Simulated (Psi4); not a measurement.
# MP3/def2-TZVPPD (core potential) run of HI (hydrogen iodide)

What is the vertical singlet–triplet gap of HI (hydrogen iodide) at MP3/def2-TZVPPD (core potential)? 

The results are computed with Psi4 1.11.

3 further runs of the same task are left out: 2 that didn't finish, 1 set aside as unsound or not needed.

**What is known from experiment.**

Hydrogen iodide is a heteronuclear diatomic molecule, described here as a gas by values taken from reference works.

The equilibrium H–I distance from microwave spectroscopy is $1.6090$ Å [9]. Other compilations give $1.608$ Å for the vapour [8] and $1.61$ Å, the latter resting mainly on molecular spectroscopy [7].

Infrared spectroscopy of the vapour places the H–I stretch at $2230\ \mathrm{cm^{-1}}$ [8]. The harmonic stretching constant, from a compilation of 1950, is $2309.53\ \mathrm{cm^{-1}}$ [15]. These are different quantities: anharmonicity puts the observed transition about $80\ \mathrm{cm^{-1}}$ below the harmonic constant, and it is the latter that corresponds to a frequency obtained from the curvature of the potential at its minimum.

For dissociation into gaseous hydrogen and iodine atoms at $298$ K, compiled thermochemical data give $71.3\ \mathrm{kcal\,mol^{-1}}$ [1]. A bond enthalpy at the same temperature, compiled from spectroscopic or mass-spectrometric work, is $71.4 \pm 0.2\ \mathrm{kcal\,mol^{-1}}$ [2], and a further tabulated bond energy is $70.5\ \mathrm{kcal\,mol^{-1}}$ [3]. Relative to a static well depth computed without spin–orbit coupling, the dissociation enthalpy at $298$ K is lowered by roughly $7\ \mathrm{kcal\,mol^{-1}}$ through the spin–orbit stabilisation of the free iodine atom and by roughly $3\ \mathrm{kcal\,mol^{-1}}$ through zero-point motion, while thermal terms raise it by roughly $1\ \mathrm{kcal\,mol^{-1}}$.

The enthalpy of formation of the gas from the elements, with solid iodine as the reference state, is positive. Values at $298$ K are $25.94\ \mathrm{kJ\,mol^{-1}}$ [4] and $25.9\ \mathrm{kJ\,mol^{-1}}$ [5]; another compilation gives a standard value of $26.50 \pm 0.1\ \mathrm{kJ\,mol^{-1}}$ [6]. The difference of about $0.6\ \mathrm{kJ\,mol^{-1}}$ exceeds the uncertainty quoted with the last figure, which is the one to prefer; the two lower values are outdated.

The electric dipole moment is small, with listed magnitudes of $0.45$ D [10] and $0.44$ D [12]. A value in SI units, $1.47 \times 10^{-30}\ \mathrm{C\,m}$ [11], also corresponds to $0.44$ D.

The mean polarisability, expressed as a volume, is $5.45$ Å$^3$ in one compilation [11] and $5.40$ Å$^3$ in an older one [13]. Molar refraction gives $5.12$ Å$^3$ [14], an older value that is somewhat low.

In the deuterated molecule DI, the nuclear quadrupole coupling of $^{127}\mathrm{I}$ has an absolute value of $1823$ MHz [16].

Sources

[1] a printed reference work, on bond dissociation energies of gaseous molecules
[2] a printed reference work, on ionic radii and diatomic bond strengths tables
[3] a printed reference work, on bond properties of heteronuclear diatomic molecules
[4] a printed reference work, on standard thermodynamic data of elements and compounds
[5] a printed reference work, on standard enthalpies of formation of common compounds
[6] a printed reference work, on standard thermodynamic data of inorganic substances
[7] a printed reference work, on bond energies and bond lengths of simple molecules
[8] a printed reference work, on XH stretching frequencies of simple hydrides
[9] a printed reference work, on bond lengths and angles of gas-phase inorganic molecules
[10] a printed reference work, on molecular shape, bond polarity and dipole moments
[11] a printed reference work, on molecular dipole moments, polarizabilities and electron affinities
[12] a printed reference work, on bond lengths and dipole moments of small molecules
[13] a printed reference work, on heats of formation and intermolecular forces of molecules
[14] a printed reference work, on dipole moments and polarizabilities of small molecules
[15] a printed reference work, on vibrational spectra and constants of diatomic molecules
[16] a printed reference work, on nuclear quadrupole coupling in diatomic halides

The runs below aren't set against these values.

## (1) The system as given

The species is HI (2 atoms), meant as a singlet with charge 0. SMILES: `I`. The coordinates come from a PBE0-D4/def2-TZVP relaxation.

Bond lengths: I1–H2 1.610 Å.

## (2) A single-point energy at MP3/def2-TZVPPD (core potential)

Contents of calc.in:

```
memory 1600 MB

molecule {
  0 1
  I     -0.683900     0.245800    -0.346200
  H      0.683900    -0.245800     0.346200
  symmetry c1
}

set globals {
  basis           def2-TZVPPD
  reference       rhf
  puream          true
  e_convergence   1e-09
  d_convergence   1e-08
  scf_type        pk
  num_frozen_docc 4
}

E, wfn = energy('mp3', return_wfn=True)
```

Run with:

```console
$ psi4 calc.in calc.out -n 1
```

calc.out:

```text
[...]
    !!!  WARNING: ECP capability is in beta. Please check occupations closely.  !!!
[...]
  Running in c1 symmetry.
[...]
  Nuclear repulsion =    8.217251164594737
[...]
  Multiplicity = 1
[...]
  Nalpha       = 13
  Nbeta        = 13
[...]
    Number of basis functions: 76
[...]
   @RHF iter   1:  -297.02536124982646   -2.58703e+00   9.30300e-03 ADIIS/DIIS
[...]
   @RHF iter  11:  -297.24284068558734   -1.70530e-12   5.80301e-09 DIIS
[...]
    Orbital Energies [Eh]
    ---------------------
    Doubly Occupied:
       1A     -7.748579     2A     -5.602751     3A     -5.593762
       4A     -5.593762     5A     -2.299436     6A     -2.293947
       7A     -2.293947     8A     -2.284212     9A     -2.284212
      10A     -0.915429    11A     -0.531624    12A     -0.387222
      13A     -0.387222
[...]
  @RHF Final Energy:  -297.24284068558734
   => Energetics <=
    Nuclear Repulsion Energy =              8.2172511645947370
    One-Electron Energy =                -534.4879706687618182
    Two-Electron Energy =                 229.0278788185797794
    Total Energy =                       -297.2428406855873391
[...]
 Multipole Moments:
 ------------------------------------------------------------------------------------
     Multipole            Electronic (a.u.)      Nuclear  (a.u.)        Total (a.u.)
 ------------------------------------------------------------------------------------
 L = 1.  Multiply by 2.5417464519 to convert [e a0] to [Debye]
 Dipole X            :         -0.0000001           -0.0000000           -0.0000001
 Dipole Y            :         -0.0000001           -0.0000000           -0.0000001
 Dipole Z            :         -2.2082311            2.4191337            0.2109026
 Magnitude           :                                                    0.2109026
[...]
	DF-MP2 Total Energy (a.u.)         :  -297.75170296378707
[...]
	DF-MP3 Total Energy (a.u.)         :  -297.72131826694311
[...]
```

Wall time 2.3 s (1 thread of Intel Xeon 6975P-C (Granite Rapids), shared host); peak memory 0.25 GiB.

## (3) The triplet, same level

Contents of run_ase.py:

```python
import numpy as np
from ase.calculators.psi4 import Psi4
from ase import Atoms

atoms = Atoms(['I', 'H'], positions=[
    [-0.683900, 0.245800, -0.346200],
    [0.683900, -0.245800, 0.346200],
])
calc = Psi4(atoms=atoms, method='mp3', basis='def2-TZVPPD', memory='1600MB', num_threads=1, charge=0, multiplicity=3, label='calc', reference='uhf')
calc.psi4.set_options({'puream': True, 'e_convergence': 1e-09, 'd_convergence': 1e-08, 'scf_type': 'pk', 'num_frozen_docc': 4, 'maxiter': 200})
atoms.calc = calc

print(f'energy: {atoms.get_potential_energy():.6f} eV')
```

Run with:

```console
$ python run_ase.py
```

calc.dat:

```text
[...]
    !!!  WARNING: ECP capability is in beta. Please check occupations closely.  !!!
[...]
  Running in c1 symmetry.
[...]
  Nuclear repulsion =    8.217251164594733
[...]
  Multiplicity = 3
[...]
  Nalpha       = 14
  Nbeta        = 12
[...]
    Number of basis functions: 76
[...]
   @UHF iter   1:  -296.91111351159725   -2.50806e+00   8.16803e-03 DIIS/ADIIS
[...]
   @UHF iter  16:  -297.07390948377758   -1.25624e-11   8.13302e-09 DIIS
[...]
   @S^2 Observed:                2.018414743E+00
[...]
    Orbital Energies [Eh]
    ---------------------
    Alpha Occupied:
       1A     -7.800027     2A     -5.660518     3A     -5.644161
       4A     -5.638140     5A     -2.353787     6A     -2.348071
       7A     -2.343204     8A     -2.332642     9A     -2.330365
      10A     -0.991549    11A     -0.595369    12A     -0.496653
      13A     -0.435155    14A     -0.205258
    Alpha Virtual:
      15A      0.050878    16A      0.052923    17A      0.055793
      18A      0.078886    19A      0.144044    20A      0.148716
      21A      0.149879    22A      0.155387    23A      0.211453
      24A      0.246913    25A      0.299259    26A      0.314451
[...]
  @UHF Final Energy:  -297.07390948377758
   => Energetics <=
    Nuclear Repulsion Energy =              8.2172511645947335
    One-Electron Energy =                -533.2673429861488330
    Two-Electron Energy =                 227.9761823377765211
    Total Energy =                       -297.0739094837775838
  UHF NO Occupations:
  HONO-2 :   12  A 1.9949650
  HONO-1 :   13  A 1.0000000
[...]
 Multipole Moments:
 ------------------------------------------------------------------------------------
     Multipole            Electronic (a.u.)      Nuclear  (a.u.)        Total (a.u.)
 ------------------------------------------------------------------------------------
 L = 1.  Multiply by 2.5417464519 to convert [e a0] to [Debye]
 Dipole X            :         -2.2658027            2.0552653           -0.2105374
 Dipole Y            :          0.8143506           -0.7386814            0.0756692
 Dipole Z            :         -1.1469819            1.0404048           -0.1065771
 Magnitude           :                                                    0.2478114
[...]
	DF-SCS-MP2 Total Energy (a.u.)     :  -297.50512365978483
	DF-SOS-MP2 Total Energy (a.u.)     :  -297.47700528222515
	DF-SCS(N)-MP2 Total Energy (a.u.)  :  -297.38609342620060
[...]
	DF-MP2 Total Energy (a.u.)         :  -297.56136041490419
[...]
	DF-MP3 Total Energy (a.u.)         :  -297.53465371509122
[...]
```

Standard output:

```text
Memory set to   1.490 GiB by Python driver.
  Threads set to 1 by Python driver.

  Memory set to   1.490 GiB by Python driver.
  Threads set to 1 by Python driver.
energy: -8096.330318 eV
```

It took 2.9 s on 1 thread of Intel Xeon 6975P-C (Granite Rapids), shared host; peak memory 0.28 GiB.

## (4) What came out

Level: MP3/def2-TZVPPD (core potential), 4 core orbitals frozen.

```
                                                           quantity          value
                                              singlet: total energy  -297.72132 Eh
                       singlet: HOMO energy (Hartree–Fock orbitals)      -10.54 eV
                       singlet: LUMO energy (Hartree–Fock orbitals)        1.41 eV
                     singlet: HOMO–LUMO gap (Hartree–Fock orbitals)       11.95 eV
               singlet: correlation energy (4 core orbitals frozen)     -478.5 mEh
                                              triplet: total energy  -297.53465 Eh
triplet: HOMO energy (Hartree–Fock orbitals) (highest over α and β)       -5.59 eV
 triplet: LUMO energy (Hartree–Fock orbitals) (lowest over α and β)       -1.93 eV
               triplet: correlation energy (4 core orbitals frozen)     -460.7 mEh
                         triplet: ⟨S²⟩ of the reference determinant          2.018
                   vertical energy of the triplet above the singlet       5.079 eV
```

In words: At this shape the triplet lies 5.08 eV (117 kcal/mol) above the singlet.
